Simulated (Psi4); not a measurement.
# BCl3 (boron trichloride) at MP2/cc-pVDZ (density fitting, density fitting for correlation, sweep point 1), part 2 of 2

Psi4 1.11. The steps go on from the part before.

### Step 3. The triplet at the same level

job.py

```python
import psi4

psi4.set_memory(1600000000)
psi4.set_num_threads(1)
psi4.core.set_output_file('run.log', False)

m = psi4.geometry("""
0 3
Cl    -0.257920     0.516440     1.638340
B      0.000000     0.000000    -0.000010
Cl     0.942010    -1.423060    -0.324000
Cl    -0.684100     0.906610    -1.314320
symmetry c1
""")

psi4.set_options(dict(basis='cc-pVDZ', reference='uhf', puream=True, scf_type='df', num_frozen_docc=16, maxiter=100))

E, wfn = psi4.energy('mp2', return_wfn=True)
print('E =', round(E, 9))
```

On the command line:

```console
$ python job.py
```

run.log:

```text
=> Loading Basis Set <=

    Name: CC-PVDZ
    Role: ORBITAL
    Keyword: BASIS

         ---------------------------------------------------------
                                   SCF
                              UHF Reference
                        1 Threads,   1525 MiB Core
         ---------------------------------------------------------

  ==> Geometry <==

    Molecular point group: c1
    Full point group: C1

    Geometry (in Angstrom), charge = 0, multiplicity = 3:

       Center              X                  Y                   Z               Mass
    ------------   -----------------  -----------------  -----------------  -----------------
         CL          -0.257916983256     0.516443016744     1.638334916278    34.968852682000
         B            0.000003016744     0.000003016744    -0.000015083722    11.009305360000
         CL           0.942013016744    -1.423056983256    -0.324005083722    34.968852682000
         CL          -0.684096983256     0.906613016744    -1.314325083722    34.968852682000

  Running in c1 symmetry.

  Rotational constants: A =      0.10651  B =      0.10651  C =      0.05325 [cm^-1]
  Rotational constants: A =   3193.14334  B =   3193.02928  C =   1596.54315 [MHz]
  Nuclear repulsion =  230.173161754506793

  Charge       = 0
  Multiplicity = 3
  Electrons    = 56
  Nalpha       = 29
  Nbeta        = 27

  ==> Algorithm <==

  SCF Algorithm Type is DF.
  DIIS enabled.
  MOM disabled.
  Fractional occupation disabled.
  Guess Type is SAD.
  Energy threshold   = 1.00e-08
  Density threshold  = 1.00e-08
  Integral threshold = 1.00e-12

  ==> Primary Basis <==

  Basis Set: CC-PVDZ
    Blend: CC-PVDZ
    Number of shells: 30
    Number of basis functions: 68
    Number of Cartesian functions: 72
    Spherical Harmonics?: true
    Max angular momentum: 2

   => Loading Basis Set <=

    Name: (CC-PVDZ AUX)
    Role: JKFIT
    Keyword: DF_BASIS_SCF

  ==> Integral Setup <==

  DFHelper Memory: AOs need 0.016 GiB; user supplied 1.118 GiB.
  SCF_SUBTYPE=INCORE selected. In-core MEM_DF algorithm will be used.
  Using in-core AOs.

  ==> MemDFJK: Density-Fitted J/K Matrices <==

    J tasked:                   Yes
    K tasked:                   Yes
    wK tasked:                   No
    Memory [MiB]:              1144
    Algorithm:                 Core
    Schwarz Cutoff:           1E-12
    Mask sparsity (%):       0.0000
    Fitting Condition:        1E-10

   => Auxiliary Basis Set <=

  Basis Set: (CC-PVDZ AUX)
    Blend: CC-PVDZ-JKFIT
    Number of shells: 132
    Number of basis functions: 406
    Number of Cartesian functions: 471
    Spherical Harmonics?: true
    Max angular momentum: 3

  Minimum eigenvalue in the overlap matrix is 1.2219058004E-02.
  Reciprocal condition number of the overlap matrix is 3.4162615511E-03.
    Using symmetric orthogonalization.

  ==> Pre-Iterations <==

  SCF Guess: Superposition of Atomic Densities via on-the-fly atomic UHF (no occupation information).

   -------------------------
    Irrep   Nso     Nmo
   -------------------------
     A         68      68
   -------------------------
    Total      68      68
   -------------------------

  ==> Iterations <==

                           Total Energy        Delta E     RMS |[F,P]|

   @DF-UHF iter SAD: -1403.20088103750777   -1.40320e+03   0.00000e+00
   @DF-UHF iter   1: -1403.05175528422751    1.49126e-01   1.91713e-03 ADIIS/DIIS
   @DF-UHF iter   2: -1403.07052865094306   -1.87734e-02   7.26934e-04 ADIIS/DIIS
   @DF-UHF iter   3: -1403.07431836248884   -3.78971e-03   2.17570e-04 ADIIS/DIIS
   @DF-UHF iter   4: -1403.07468524192063   -3.66879e-04   8.33299e-05 DIIS
   @DF-UHF iter   5: -1403.07474708784912   -6.18459e-05   2.93673e-05 DIIS
   @DF-UHF iter   6: -1403.07475474442094   -7.65657e-06   1.04900e-05 DIIS
   @DF-UHF iter   7: -1403.07475536280299   -6.18382e-07   3.47251e-06 DIIS
   @DF-UHF iter   8: -1403.07475544527210   -8.24691e-08   7.34950e-07 DIIS
   @DF-UHF iter   9: -1403.07475544965087   -4.37876e-09   2.44906e-07 DIIS
   @DF-UHF iter  10: -1403.07475545098760   -1.33673e-09   2.53549e-07 DIIS
   @DF-UHF iter  11: -1403.07475544960039    1.38721e-09   2.17960e-07 DIIS
   @DF-UHF iter  12: -1403.07475544624958    3.35081e-09   3.58419e-08 DIIS
   @DF-UHF iter  13: -1403.07475544623981    9.77707e-12   1.77202e-08 DIIS
   @DF-UHF iter  14: -1403.07475544623344    6.36646e-12   5.42216e-09 DIIS
  Energy and wave function converged.

  ==> Post-Iterations <==

   @Spin Contamination Metric:   3.559364718E-02
   @S^2 Expected:                2.000000000E+00
   @S^2 Observed:                2.035593647E+00
   @S   Expected:                1.000000000E+00
   @S   Observed:                1.000000000E+00

    Orbital Energies [Eh]
    ---------------------

    Alpha Occupied:

       1A   -104.885190     2A   -104.885188     3A   -104.885174
       4A    -10.611195     5A    -10.611187     6A    -10.611154
       7A     -8.084948     8A     -8.084946     9A     -8.084931
      10A     -8.075019    11A     -8.075016    12A     -8.075003
      13A     -8.074935    14A     -8.074933    15A     -8.074920
      16A     -7.665032    17A     -1.201268    18A     -1.145278
      19A     -1.145267    20A     -0.724599    21A     -0.620764
      22A     -0.620763    23A     -0.589906    24A     -0.524879
      25A     -0.524878    26A     -0.513407    27A     -0.513398
      28A     -0.505604    29A     -0.227387

    Alpha Virtual:

      30A      0.181324    31A      0.280109    32A      0.280114
      33A      0.404403    34A      0.404407    35A      0.411020
      36A      0.424658    37A      0.590764    38A      0.590765
      39A      0.643677    40A      0.654283    41A      0.654288
      42A      0.727950    43A      0.727953    44A      0.760398
      45A      0.760571    46A      0.760576    47A      0.803719
      48A      0.845965    49A      0.906153    50A      0.906163
      51A      0.923862    52A      0.928752    53A      0.928758
      54A      1.020162    55A      1.094288    56A      1.094297
      57A      1.104999    58A      1.125835    59A      1.126938
      60A      1.126946    61A      1.214440    62A      1.409069
      63A      1.409080    64A      1.567521    65A      1.567531
      66A      1.634362    67A      1.778782    68A      1.778787

    Beta Occupied:

       1A   -104.879887     2A   -104.879886     3A   -104.879872
       4A    -10.605710     5A    -10.605704     6A    -10.605687
       7A     -8.074551     8A     -8.074549     9A     -8.074536
      10A     -8.068988    11A     -8.068986    12A     -8.068972
      13A     -8.063199    14A     -8.063197    15A     -8.063185
      16A     -7.644684    17A     -1.154774    18A     -1.096595
      19A     -1.096588    20A     -0.672914    21A     -0.586403
      22A     -0.586394    23A     -0.533839    24A     -0.482052
      25A     -0.482044    26A     -0.413301    27A     -0.413295

    Beta Virtual:

      28A     -0.180418    29A      0.166079    30A      0.244632
      31A      0.303771    32A      0.303774    33A      0.420090
      34A      0.420093    35A      0.431175    36A      0.515157
      37A      0.601932    38A      0.601933    39A      0.673618
      40A      0.682479    41A      0.682486    42A      0.760843
      43A      0.760844    44A      0.784737    45A      0.784742
      46A      0.795845    47A      0.824015    48A      0.872342
      49A      0.951263    50A      0.951270    51A      0.969423
      52A      0.969426    53A      0.969702    54A      1.056438
      55A      1.118062    56A      1.118071    57A      1.121444
      58A      1.140509    59A      1.140516    60A      1.152702
      61A      1.273843    62A      1.442339    63A      1.442350
      64A      1.583735    65A      1.583744    66A      1.649617
      67A      1.796690    68A      1.796695

    Final Occupation by Irrep:
              A
    DOCC [    27 ]
    SOCC [     2 ]
    NA   [    29 ]
    NB   [    27 ]

  @DF-UHF Final Energy: -1403.07475544623344

   => Energetics <=

    Nuclear Repulsion Energy =            230.1731617545067934
    One-Electron Energy =               -2396.5398730680185508
    Two-Electron Energy =                 763.2919558672781477
    Total Energy =                      -1403.0747554462334392

  UHF NO Occupations:
  HONO-2 :   27  A 1.9950838
  HONO-1 :   28  A 1.0000000
  HONO-0 :   29  A 1.0000000
  LUNO+0 :   30  A 0.0049162
  LUNO+1 :   31  A 0.0049151
  LUNO+2 :   32  A 0.0040520
  LUNO+3 :   33  A 0.0012714

Computation Completed

Properties will be evaluated at   0.000000,   0.000000,   0.000000 [a0]

Properties computed using the SCF density matrix

 Multipole Moments:

 ------------------------------------------------------------------------------------
     Multipole            Electronic (a.u.)      Nuclear  (a.u.)        Total (a.u.)
 ------------------------------------------------------------------------------------

 L = 1.  Multiply by 2.5417464519 to convert [e a0] to [Debye]
 Dipole X            :         -0.0000008           -0.0000020           -0.0000028
 Dipole Y            :         -0.0000229           -0.0000020           -0.0000249
 Dipole Z            :         -0.0001518            0.0000100           -0.0001418
 Magnitude           :                                                    0.0001440

 ------------------------------------------------------------------------------------

	total time  =          2 seconds =       0.03 minutes

  //>>>>>>>>>>>>>>>>>>>>>>>>>>>>>>>>>>>//
  //               DFMP2               //
  //<<<<<<<<<<<<<<<<<<<<<<<<<<<<<<<<<<<//

   => Loading Basis Set <=

    Name: (CC-PVDZ AUX)
    Role: RIFIT
    Keyword: DF_BASIS_MP2

	 --------------------------------------------------------
	                          DF-MP2
	      2nd-Order Density-Fitted Moller-Plesset Theory
	              UMP2 Wavefunction,   1 Threads

	 --------------------------------------------------------

	 --------------------------------------------------------
	                 NBF =    68, NAUX =   284
	 --------------------------------------------------------
	   CLASS    FOCC     OCC    AOCC    AVIR     VIR    FVIR
	   ALPHA      16      29      13      39      39       0
	    BETA      16      27      11      41      41       0
	 --------------------------------------------------------

	-----------------------------------------------------------
	 ==================> DF-MP2 Energies <====================
	-----------------------------------------------------------
	 Reference Energy          =   -1403.0747554462334392 [Eh]
	 Singles Energy            =      -0.0000000000000000 [Eh]
	 Same-Spin Energy          =      -0.1425581842722038 [Eh]
	 Opposite-Spin Energy      =      -0.3536863579480088 [Eh]
	 Correlation Energy        =      -0.4962445422202127 [Eh]
	 Total Energy              =   -1403.5709999884536501 [Eh]
	-----------------------------------------------------------
	 ================> DF-SCS-MP2 Energies <==================
	-----------------------------------------------------------
	 SCS Same-Spin Scale       =       0.3333333333333333 [-]
	 SCS Opposite-Spin Scale   =       1.2000000000000000 [-]
	 SCS Same-Spin Energy      =      -0.0475193947574013 [Eh]
	 SCS Opposite-Spin Energy  =      -0.4244236295376106 [Eh]
	 SCS Correlation Energy    =      -0.4719430242950119 [Eh]
	 SCS Total Energy          =   -1403.5466984705285540 [Eh]
	-----------------------------------------------------------

	total time  =          0 seconds =       0.00 minutes
```

On the terminal:

```text
E = -1403.570999988
```

Run time: 3.3 s. Hardware: 1 thread of AMD EPYC 7R43 (Zen 3), shared host; peak memory 0.26 GiB.

### Step 4. Results

What follows sums up all 2 parts.

At MP2/cc-pVDZ (density fitting, density fitting for correlation, sweep point 1), 16 core orbitals frozen:

| quantity | value |
| --- | --- |
| singlet: total energy | -1403.80944 Eh |
| singlet: HOMO energy (Hartree–Fock orbitals) | -12.42 eV |
| singlet: LUMO energy (Hartree–Fock orbitals) | 2.31 eV |
| singlet: HOMO–LUMO gap (Hartree–Fock orbitals) | 14.73 eV |
| singlet: correlation energy (16 core orbitals frozen) | -485.4 mEh |
| triplet: total energy | -1403.57100 Eh |
| triplet: HOMO energy (Hartree–Fock orbitals) (highest over α and β) | -6.19 eV |
| triplet: LUMO energy (Hartree–Fock orbitals) (lowest over α and β) | -4.91 eV |
| triplet: correlation energy (16 core orbitals frozen) | -496.2 mEh |
| triplet: ⟨S²⟩ of the reference determinant | 2.036 |
| vertical energy of the triplet above the singlet | 6.488 eV |

What this shows: At this shape the triplet lies 6.49 eV (626 kJ/mol) above the singlet.
